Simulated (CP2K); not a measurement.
# InCl (SMILES [Cl][In]): PBE/TZV2P-MOLOPT-PBE-GTH (core potential)

Aim: the vertical singlet–triplet gap of InCl at PBE/TZV2P-MOLOPT-PBE-GTH (core potential), from 2 runs. 

The calculation is run with CP2K 2026.2.

**What is known from experiment.**

These values, all taken from reference works, describe free InCl in the gas phase, not solid indium(I) chloride. In the ¹Σ ground state the bond length is 2.4012 Å [4]. Microwave spectroscopy gives Bₑ = 0.1090580 cm⁻¹ for ¹¹⁵In³⁵Cl in the X ¹Σ⁺ state [3], which corresponds to the same bond length. The harmonic wavenumber ωₑ of that state, from electronic band spectra, is 317.4 cm⁻¹ [3], to be compared with a computed harmonic value. In the excited A ³Π₀⁺ state the bond is shorter and stiffer: band spectra give rₑ = 2.333 Å, Bₑ = 0.1155 cm⁻¹ and ωₑ = 340.3 cm⁻¹ [3].

The dissociation energy D₀ of ¹¹⁵In³⁵Cl is given as 428 kJ/mol [1] and, from thermochemical data with spectroscopic evidence, as 4.44 eV [3], which is the same energy in other units. Another compilation gives 435 kJ/mol for the bond strength [2]. The difference of 7 kJ/mol is smaller than the effect of spin-orbit coupling, which lowers the separated atoms, chiefly indium, more than the molecule. A calculation that omits it overestimates the dissociation energy by roughly 20 kJ/mol (0.2 eV), before any other error.

The first ionisation energy is listed as 9.51 eV, a value that its source marks as less certain [6], while photoelectron spectroscopy gives a vertical value of 9.75 eV [3]. The latter is the one to set beside an energy difference computed at the geometry of the neutral molecule. In the ultraviolet, molecular absorption spectrometry uses a wavelength of 267.2 nm [5].

Microwave spectroscopy gives nuclear quadrupole coupling constants e²Qq of −657 MHz at indium and −13.7 MHz at chlorine [7]. A second compilation lists 657.48 MHz for ¹¹⁵In [8], which matches the microwave result in magnitude but not in sign, and is best read as a magnitude. The chlorine coupling is far weaker than in a free chlorine atom, as expected for a strongly ionic bond.

Sources

[1] a printed reference work, on Group 13 diatomic hydrides and halides
[2] a printed reference work, on melting points, boiling points and bond dissociation energies
[3] a printed reference work, on spectroscopic constants of diatomic indium halides
[4] a printed reference work, on bond properties of heteronuclear diatomic molecules
[5] a printed reference work, on molecular absorption spectrometry of diatomic metal halides
[6] a printed reference work, on gas-phase ionization energies and ion thermochemistry of chlorine compounds
[7] a printed reference work, on nuclear quadrupole coupling in group III compounds
[8] a printed reference work, on nuclear quadrupole resonance data for metal compounds

The runs below aren't set against these values.

## 1. Starting point

InCl has 2 atoms, charge 0, and is taken as a singlet. SMILES: `[Cl][In]`. The shape is that of a PBE0-D4/def2-TZVP optimisation.

Bond lengths: Cl1–In2 2.414 Å.

## 2. A single-point energy at PBE/TZV2P-MOLOPT-PBE-GTH (core potential)

Input file calc.inp:

```
&GLOBAL
  PROJECT calc
  RUN_TYPE ENERGY
  PRINT_LEVEL MEDIUM
&END GLOBAL
&FORCE_EVAL
  METHOD QS
  &DFT
    BASIS_SET_FILE_NAME BASIS_MOLOPT_UZH
    POTENTIAL_FILE_NAME POTENTIAL_UZH
    &QS
      METHOD GPW
      EPS_DEFAULT 1.0E-10
    &END QS
    &MGRID
      CUTOFF 400
      REL_CUTOFF 50
      NGRIDS 4
    &END MGRID
    &POISSON
      PERIODIC NONE
      POISSON_SOLVER MULTIPOLE
    &END POISSON
    &SCF
      SCF_GUESS ATOMIC
      EPS_SCF 1.0E-06
      MAX_SCF 80
      ADDED_MOS 5
      &DIAGONALIZATION
        ALGORITHM STANDARD
      &END DIAGONALIZATION
      &MIXING
        METHOD DIRECT_P_MIXING
        ALPHA 0.4
      &END MIXING
    &END SCF
    &XC
      &XC_FUNCTIONAL PBE
      &END XC_FUNCTIONAL
    &END XC
    # extra output
    &PRINT
      &MOMENTS
        PERIODIC F
        REFERENCE COM
        MAX_MOMENT 1
      &END MOMENTS
      &MO ON
        ENERGIES T
        OCCUPATION_NUMBERS T
        NDIGITS 6
        &EACH
          QS_SCF 0
        &END EACH
        ADD_LAST NUMERIC
      &END MO
      &HIRSHFELD OFF
      &END HIRSHFELD
    &END PRINT
  &END DFT
  # structure
  &SUBSYS
    # vacuum box
    &CELL
      ABC 7 7 9.4
      PERIODIC NONE
    &END CELL
    &COORD
      Cl     0.000000     0.000000    -0.013930
      In     0.000000     0.000000     2.399590
    &END COORD
    &TOPOLOGY
      &CENTER_COORDINATES
      &END CENTER_COORDINATES
    &END TOPOLOGY
    &KIND Cl
      BASIS_SET TZV2P-MOLOPT-PBE-GTH-q7
      POTENTIAL GTH-PBE-q7
    &END KIND
    &KIND In
      BASIS_SET TZV2P-MOLOPT-PBE-GTH-q13
      POTENTIAL GTH-PBE-q13
    &END KIND
  &END SUBSYS
&END FORCE_EVAL
```

The run is started by

```bash
$ OMP_NUM_THREADS=1 cp2k.psmp calc.inp > calc.out
```

The program printed:

```text
CP2K| version string:                                       CP2K version 2026.2
[...]
 GLOBAL| Method name                                                        CP2K
[...]
 GLOBAL| Run type                                                         ENERGY
[...]
 DFT| Spin restricted Kohn-Sham (RKS) calculation                            RKS
 DFT| Multiplicity                                                             1
[...]
 DFT| Charge                                                                   0
[...]
 FUNCTIONAL| PBE:
 QS| Method:                                                                 GPW
[...]
 QS| Density cutoff [a.u.]:                                                200.0
[...]
 QS| Relative density cutoff [a.u.]:                                        25.0
[...]
                             - Atoms:                                          2
[...]
                             - Spherical basis functions:                     70
[...]
 Number of electrons:                                                         20
[...]
     1 P_Mix/Diag. 0.40E+00    1.0     0.39879777       -71.2258076363 -7.12E+01
[...]
    11 DIIS/Diag.  0.26E-05    1.1     0.00000096       -71.3194881780 -9.60E-11
  *** SCF run converged in    11 steps ***
[...]
  Overlap energy of the core charge distribution:               0.00000000019999
  Self energy of the core charge distribution:               -123.66393649793991
  Core Hamiltonian energy:                                     35.80892617866211
  Hartree energy:                                              26.81965540706090
  Exchange-correlation energy:                                -10.28413326598816
  Total energy:                                               -71.31948817800507
[...]
                     Mulliken Population Analysis
 #  Atom  Element  Kind  Atomic population                           Net charge
       1     Cl       1          7.438102                             -0.438102
       2     In       2         12.561898                              0.438102
 # Total charge                             20.000000                 -0.000000
[...]
  Dipole moment [Debye]
    X=  0.1879798E-09 Y=  0.1879801E-09 Z=  0.3338031E+01  Total=      3.3380307
 ENERGY| Total FORCE_EVAL ( QS ) energy [hartree]            -71.319488178005074
[...]
```

It took 13 s on 1 thread of Arm Neoverse N1, shared host; peak memory 0.47 GiB.

## 3. The triplet

Input file gas.inp:

```
&GLOBAL
  PROJECT_NAME gas
  RUN_TYPE ENERGY
  PRINT_LEVEL MEDIUM
&END GLOBAL

&FORCE_EVAL
  METHOD QS
  &DFT
    BASIS_SET_FILE_NAME BASIS_MOLOPT_UZH
    POTENTIAL_FILE_NAME POTENTIAL_UZH
    CHARGE 0
    MULTIPLICITY 3
    SPIN_POLARIZED T
    &QS
      METHOD GPW
      EPS_DEFAULT 1.0E-10
    &END QS
    &MGRID
      CUTOFF 400
      REL_CUTOFF 50
      NGRIDS 4
    &END MGRID
    ! isolated system
    &POISSON
      PERIODIC NONE
      POISSON_SOLVER MULTIPOLE
    &END POISSON
    ! self-consistent field
    &SCF
      SCF_GUESS ATOMIC
      EPS_SCF 1.0E-06
      MAX_SCF 50
      &OT ON
        MINIMIZER DIIS
        PRECONDITIONER FULL_ALL
      &END OT
      &OUTER_SCF
        EPS_SCF 1.0E-06
        MAX_SCF 8
      &END OUTER_SCF
    &END SCF
    ! exchange and correlation
    &XC
      &XC_FUNCTIONAL PBE
      &END XC_FUNCTIONAL
    &END XC
    &PRINT
      &MOMENTS
        PERIODIC F
        REFERENCE COM
        MAX_MOMENT 1
      &END MOMENTS
      &MO_CUBES
        NLUMO 5
        NHOMO -1
        WRITE_CUBE F
      &END MO_CUBES
      &HIRSHFELD OFF
      &END HIRSHFELD
    &END PRINT
  &END DFT
  &SUBSYS
    &CELL
      ABC [angstrom] 7 7 9.4
      PERIODIC NONE
    &END CELL
    &COORD
      UNIT bohr
      Cl     0.0000000     0.0000000    -0.0263239
      In     0.0000000     0.0000000     4.5345679
    &END COORD
    &TOPOLOGY
      &CENTER_COORDINATES
      &END CENTER_COORDINATES
    &END TOPOLOGY
    &KIND Cl
      BASIS_SET TZV2P-MOLOPT-PBE-GTH-q7
      POTENTIAL GTH-PBE-q7
    &END KIND
    &KIND In
      BASIS_SET TZV2P-MOLOPT-PBE-GTH-q13
      POTENTIAL GTH-PBE-q13
    &END KIND
  &END SUBSYS
&END FORCE_EVAL
```

The run is started by

```bash
$ OMP_NUM_THREADS=1 cp2k.psmp -i gas.inp > gas.out 2>&1
```

The program printed:

```text
CP2K| version string:                                       CP2K version 2026.2
[...]
 GLOBAL| Method name                                                        CP2K
[...]
 GLOBAL| Run type                                                         ENERGY
[...]
 DFT| Spin unrestricted (spin-polarized) Kohn-Sham calculation               UKS
 DFT| Multiplicity                                                             3
[...]
 DFT| Charge                                                                   0
[...]
 FUNCTIONAL| PBE:
 QS| Method:                                                                 GPW
[...]
 QS| Density cutoff [a.u.]:                                                200.0
[...]
 QS| Relative density cutoff [a.u.]:                                        25.0
[...]
                             - Atoms:                                          2
[...]
                             - Spherical basis functions:                     70
[...]
 Number of electrons:                                                         11
[...]
     1 OT DIIS     0.15E+00    1.7     0.06077378       -70.5607027310 -7.06E+01
[...]
    27 OT DIIS     0.15E+00    1.9     0.00000086       -71.1936986902 -1.14E-09
  *** SCF run converged in    27 steps ***
[...]
  Overlap energy of the core charge distribution:               0.00000000019999
  Self energy of the core charge distribution:               -123.66393649793991
  Core Hamiltonian energy:                                     35.81422213279570
  Hartree energy:                                              26.90339655647517
  Exchange-correlation energy:                                -10.24738088168828
  Total energy:                                               -71.19369869015733
[...]
                     Mulliken Population Analysis
 #  Atom  Element  Kind  Atomic population (alpha,beta) Net charge  Spin moment
       1     Cl       1         3.818967     3.473908    -0.292875     0.345059
       2     In       2         7.181033     5.526092     0.292875     1.654941
 # Total charge and spin       11.000000     9.000000    -0.000000     2.000000
[...]
  Dipole moment [Debye]
    X= -0.3222741E-04 Y=  0.2396388E-05 Z=  0.1939803E+01  Total=      1.9398027
[...]
 WARNING : did not converge in ot_eigensolver
 number of iterations          299  exceeded maximum
 current gradient / target gradient   5.8781638725899494E-005  /    1.0000000000000001E-005
[...]
 HOMO - LUMO gap [eV] :    1.303386
 ENERGY| Total FORCE_EVAL ( QS ) energy [hartree]            -71.193698690157333
[...]
```

It took 57 s on 1 thread of Arm Neoverse N1, shared host; peak memory 0.58 GiB.

## 4. Outcome

At PBE/TZV2P-MOLOPT-PBE-GTH (core potential):

```
                                        quantity         value
                           singlet: total energy  -71.31949 Eh
                          singlet: dipole moment        3.34 D
                            singlet: HOMO energy      -6.13 eV
                            singlet: LUMO energy      -2.36 eV
                          singlet: HOMO–LUMO gap       3.77 eV
                           triplet: total energy  -71.19370 Eh
                          triplet: dipole moment        1.94 D
     triplet: HOMO energy (highest over α and β)      -3.05 eV
                                   triplet: ⟨S²⟩         2.003
vertical energy of the triplet above the singlet      3.423 eV
```

At this shape the triplet lies 3.42 eV (330 kJ/mol) above the singlet.
